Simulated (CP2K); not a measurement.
# GeH3Cl (chlorogermane): HF/def2-TZVP

Aim: the energy change on altering one bond length of GeH3Cl (chlorogermane) at HF/def2-TZVP, from 2 runs. 

The results are computed with CP2K 2026.2.

1 further run of the same task is left out (set aside as unsound or not needed).

**What is known from experiment.**

The values here refer to the free GeH₃Cl molecule, a symmetric top of C₃ᵥ symmetry, and all are compiled values from reference works. The Ge–Cl bond length is 2.150 Å, from infrared and microwave spectroscopy of the gas [3]. The total electric dipole moment in the gas phase is 2.13 ± 0.02 D [2].

Vibrational spectroscopy of the gas gives all six fundamentals, three of species a₁ and three doubly degenerate ones of species e. The Ge–H stretches lie at 2121 cm⁻¹ (ν₁, a₁) and 2129.1 cm⁻¹ (ν₄, e) [1]. The GeH₃ deformations follow at 848 cm⁻¹ (ν₂, a₁) and 874.7 cm⁻¹ (ν₅, e), and the GeH₃ rock at 603.9 cm⁻¹ (ν₆, e) [1]. The lowest fundamental, mainly the Ge–Cl stretch, is at 423 cm⁻¹ (ν₃, a₁) [1]. The two Ge–H stretches are thus only about 8 cm⁻¹ apart, with the degenerate one higher, while the two deformations differ by about 27 cm⁻¹ in the same order.

These are observed fundamentals, and anharmonicity places the two Ge–H stretches some tens of cm⁻¹ below the corresponding harmonic frequencies, with much smaller effects expected for the Ge–Cl stretch. The compiled values suit a general check of a calculation better than a fine test.

Sources

[1] a printed reference work, on vibrational frequencies of small polyatomic molecules
[2] a printed reference work, on gas-phase electric dipole moments of inorganic molecules
[3] a printed reference work, on gas-phase molecular structures, bond lengths and angles

The runs below aren't set against these values.

## Step 1: Starting point

GeH3Cl has 5 atoms, charge 0, and is taken as a singlet. As SMILES, `[Cl][GeH3]`. Geometry: relaxed at PBE0-D4/def2-TZVP.

Bond lengths: Cl1–Ge2 2.155 Å, Ge2–H3 1.532 Å, Ge2–H4 1.532 Å, Ge2–H5 1.532 Å. Angles: Cl1–Ge2–H3 107.1°, Cl1–Ge2–H4 107.1°, Cl1–Ge2–H5 107.1°, H3–Ge2–H4 111.7°, H3–Ge2–H5 111.7°, H4–Ge2–H5 111.7°.

## Step 2: A single-point energy at HF/def2-TZVP

The input, molecule.xyz:

```xyz
5

Cl    -1.875800    -0.025100     0.641300
Ge     0.161800    -0.013900    -0.060600
H      0.160400     0.656200    -1.438100
H      0.619000    -1.473700    -0.140600
H      0.984500     0.782900     0.956700
```

The input, calc.inp:

```
&FORCE_EVAL
    METHOD QUICKSTEP
    &DFT
        BASIS_SET_FILE_NAME ./def2_tzvp.basis
        POTENTIAL_FILE_NAME POTENTIAL
        ! Quickstep
        &QS
            METHOD GAPW
            EPS_DEFAULT 1.0E-10
        &END QS
        ! plane-wave cutoff in Ry
        &MGRID
            CUTOFF 280
            REL_CUTOFF 50
            NGRIDS 4
        &END MGRID
        &POISSON
            PERIODIC NONE
            POISSON_SOLVER MULTIPOLE
        &END POISSON
        ! self-consistent field
        &SCF
            SCF_GUESS ATOMIC
            EPS_SCF 1.0E-07
            MAX_SCF 80
            ADDED_MOS 10
            &DIAGONALIZATION
                ALGORITHM STANDARD
            &END DIAGONALIZATION
            &MIXING
                METHOD DIRECT_P_MIXING
                ALPHA 0.4
            &END MIXING
        &END SCF
        ! functional
        &XC
            &XC_FUNCTIONAL NONE
            &END XC_FUNCTIONAL
            &HF
                FRACTION 1
                &SCREENING
                    EPS_SCHWARZ 1.0E-10
                &END SCREENING
                &MEMORY
                    MAX_MEMORY 1050
                &END MEMORY
            &END HF
        &END XC
        ! extra output
        &PRINT
            &MOMENTS
                PERIODIC F
                REFERENCE COM
                MAX_MOMENT 1
            &END MOMENTS
            &MO ON
                ENERGIES T
                OCCUPATION_NUMBERS T
                NDIGITS 6
                &EACH
                    QS_SCF 0
                &END EACH
                ADD_LAST NUMERIC
            &END MO
            &LOWDIN ON
            &END LOWDIN
            &HIRSHFELD OFF
            &END HIRSHFELD
        &END PRINT
    &END DFT
    ! atoms, cell and kinds
    &SUBSYS
        &CELL
            ABC 9.9 9.3 9.4
            PERIODIC NONE
        &END CELL
        &TOPOLOGY
            COORD_FILE_NAME molecule.xyz
            COORD_FILE_FORMAT XYZ
            &CENTER_COORDINATES
            &END CENTER_COORDINATES
        &END TOPOLOGY
        &KIND Cl
            BASIS_SET def2-TZVP
            POTENTIAL ALL
            LEBEDEV_GRID 194
            RADIAL_GRID 100
        &END KIND
        &KIND Ge
            BASIS_SET def2-TZVP
            POTENTIAL ALL
            LEBEDEV_GRID 194
            RADIAL_GRID 100
        &END KIND
        &KIND H
            BASIS_SET def2-TZVP
            POTENTIAL ALL
            LEBEDEV_GRID 194
            RADIAL_GRID 100
        &END KIND
    &END SUBSYS
&END FORCE_EVAL
&GLOBAL
    PROJECT calc
    RUN_TYPE ENERGY
    PRINT_LEVEL MEDIUM
&END GLOBAL
```

The run is started by

```sh
OMP_NUM_THREADS=1 cp2k.psmp -i calc.inp > calc.out 2>&1
```

The program printed (excerpt; [...] marks lines left out):

```text
CP2K| version string:                                       CP2K version 2026.2
[...]
 GLOBAL| Method name                                                        CP2K
[...]
 GLOBAL| Run type                                                         ENERGY
[...]
 DFT| Spin restricted Kohn-Sham (RKS) calculation                            RKS
 DFT| Multiplicity                                                             1
[...]
 DFT| Charge                                                                   0
[...]
 QS| Method:                                                                GAPW
[...]
 QS| Density cutoff [a.u.]:                                                140.0
[...]
 QS| Relative density cutoff [a.u.]:                                        25.0
[...]
                             - Atoms:                                          5
[...]
                             - Spherical basis functions:                    103
[...]
 Number of electrons:                                                         52
[...]
     1 P_Mix/Diag. 0.40E+00   10.4     0.45857195     -2536.7739108205 -2.54E+03
[...]
    16 DIIS/Diag.  0.16E-06    0.6     0.00000003     -2536.6651950959 -1.36E-12
  *** SCF run converged in    16 steps ***
[...]
  Overlap energy of the core charge distribution:               0.00001677874883
  Self energy of the core charge distribution:               -738.00915711859750
  Core Hamiltonian energy:                                  -1968.96141598237932
  Hartree energy:                                             140.71843251940703
  Exchange-correlation energy:                                  0.00000000000000
  Hartree-Fock Exchange energy:                              -106.18895235750730
[...]
                     Mulliken Population Analysis
 #  Atom  Element  Kind  Atomic population                           Net charge
       1     Cl       1         17.409695                             -0.409695
       2     Ge       2         31.570217                              0.429783
       3     H        3          1.006148                             -0.006148
       4     H        3          1.006834                             -0.006834
       5     H        3          1.007106                             -0.007106
 # Total charge                             52.000000                 -0.000000
[...]
  Dipole moment [Debye]
    X=  0.2059126E+01 Y=  0.6577340E-02 Z= -0.7168643E+00  Total=      2.1803529
 ENERGY| Total FORCE_EVAL ( QS ) energy [hartree]          -2536.665195095875333
[...]
```

Wall time 21 s (1 thread of Intel Xeon Platinum 8488C (Sapphire Rapids), shared host); peak memory 0.64 GiB.

## Step 3: The distorted shape at the same level

The input, molecule.xyz:

```xyz
5

Cl    -2.863033    -0.981253    -0.579451
Ge    -0.825433    -0.970053    -1.281351
H     -0.826833    -0.299953    -2.658851
H     -0.368233    -2.429853    -1.361351
H      0.984500     0.782900     0.956700
```

The input, run.inp:

```
&GLOBAL
   PROJECT_NAME run
   RUN_TYPE ENERGY
   PRINT_LEVEL MEDIUM
&END

&FORCE_EVAL
   METHOD QS
   &DFT
      BASIS_SET_FILE_NAME ./def2_tzvp.basis
      POTENTIAL_FILE_NAME POTENTIAL
      CHARGE 0
      MULTIPLICITY 1
      &QS
         METHOD GAPW
         EPS_DEFAULT 1.0E-10
      &END
      &MGRID
         CUTOFF 280
         REL_CUTOFF 50
         NGRIDS 4
      &END
      &POISSON
         PERIODIC NONE
         POISSON_SOLVER MULTIPOLE
      &END
      &SCF
         SCF_GUESS ATOMIC
         EPS_SCF 1.0E-07
         MAX_SCF 100
         ADDED_MOS 3
         &DIAGONALIZATION
            ALGORITHM STANDARD
         &END
         &MIXING
            METHOD DIRECT_P_MIXING
            ALPHA 0.4
         &END
      &END
      &XC
         &XC_FUNCTIONAL NONE
         &END
         &HF
            FRACTION 1
            &SCREENING
               EPS_SCHWARZ 1.0E-10
               SCREEN_ON_INITIAL_P F
            &END
            &INTERACTION_POTENTIAL
               POTENTIAL_TYPE COULOMB
            &END
            &MEMORY
               MAX_MEMORY 1050
            &END
         &END
      &END
      &PRINT
         &MOMENTS
            PERIODIC F
            REFERENCE COM
            MAX_MOMENT 1
         &END
         &MO ON
            ENERGIES T
            OCCUPATION_NUMBERS T
            NDIGITS 6
            &EACH
               QS_SCF 0
            &END
            ADD_LAST NUMERIC
         &END
         &LOWDIN ON
         &END
         &HIRSHFELD OFF
         &END
      &END
   &END
   &SUBSYS
      &CELL
         ABC [angstrom] 10.8 10.2 10.6
         PERIODIC NONE
      &END
      &TOPOLOGY
         COORD_FILE_NAME molecule.xyz
         COORD_FILE_FORMAT XYZ
         &CENTER_COORDINATES
         &END
      &END
      &KIND Cl
         BASIS_SET def2-TZVP
         POTENTIAL ALL
         LEBEDEV_GRID 194
         RADIAL_GRID 100
      &END
      &KIND Ge
         BASIS_SET def2-TZVP
         POTENTIAL ALL
         LEBEDEV_GRID 194
         RADIAL_GRID 100
      &END
      &KIND H
         BASIS_SET def2-TZVP
         POTENTIAL ALL
         LEBEDEV_GRID 194
         RADIAL_GRID 100
      &END
   &END
&END
```

The run is started by

```sh
OMP_NUM_THREADS=1 cp2k.psmp -i run.inp > run.out 2>&1
```

The program printed (excerpt; [...] marks lines left out):

```text
CP2K| version string:                                       CP2K version 2026.2
[...]
 GLOBAL| Method name                                                        CP2K
[...]
 GLOBAL| Run type                                                         ENERGY
[...]
 DFT| Spin restricted Kohn-Sham (RKS) calculation                            RKS
 DFT| Multiplicity                                                             1
[...]
 DFT| Charge                                                                   0
[...]
 QS| Method:                                                                GAPW
[...]
 QS| Density cutoff [a.u.]:                                                140.0
[...]
 QS| Relative density cutoff [a.u.]:                                        25.0
[...]
                             - Atoms:                                          5
[...]
                             - Spherical basis functions:                    103
[...]
 Number of electrons:                                                         52
[...]
     1 P_Mix/Diag. 0.40E+00   10.4     0.44578127     -2536.4669654619 -2.54E+03
[...]
    17 DIIS/Diag.  0.14E-06    0.6     0.00000010     -2536.4691609601  2.73E-12
  *** SCF run converged in    17 steps ***
[...]
  Overlap energy of the core charge distribution:               0.00001127289760
  Self energy of the core charge distribution:               -738.00915711859750
  Core Hamiltonian energy:                                  -1969.25292959156036
  Hartree energy:                                             141.00072018124686
  Exchange-correlation energy:                                  0.00000000000000
  Hartree-Fock Exchange energy:                              -105.94967156478539
[...]
                     Mulliken Population Analysis
 #  Atom  Element  Kind  Atomic population                           Net charge
       1     Cl       1         17.335299                             -0.335299
       2     Ge       2         31.555033                              0.444967
       3     H        3          0.947532                              0.052468
       4     H        3          0.947901                              0.052099
       5     H        3          1.214236                             -0.214236
 # Total charge                             52.000000                 -0.000000
[...]
 ENERGY| Total FORCE_EVAL ( QS ) energy [hartree]          -2536.469160960096360
[...]
```

It took 23 s on 1 thread of Intel Xeon Platinum 8488C (Sapphire Rapids), shared host; peak memory 0.77 GiB.

## Step 4: Results

At HF/def2-TZVP:

| quantity | value |
| --- | --- |
| first shape: total energy | -2536.66520 Eh |
| first shape: dipole moment | 2.18 D |
| first shape: HOMO energy | -12.05 eV |
| first shape: LUMO energy | 3.11 eV |
| first shape: HOMO–LUMO gap | 15.16 eV |
| distorted shape: total energy | -2536.46916 Eh |
| distorted shape: dipole moment | 3.56 D |
| distorted shape: HOMO energy | -8.19 eV |
| distorted shape: LUMO energy | -1.61 eV |
| distorted shape: HOMO–LUMO gap | 6.58 eV |
| energy change with the Ge2–H5 bond stretched from 1.532 to 3.370 Å | 5.334 eV |

One bond (distorted shape) is far stretched, which a spin-restricted single reference describes badly; a broken-symmetry solution may lie lower. With the Ge2–H5 bond stretched from 1.532 to 3.370 Å the energy rises by 5.33 eV (515 kJ/mol). The first shape isn't relaxed at this level, so the change isn't measured from a minimum. A restricted reference can't describe the breaking bond well at this length.
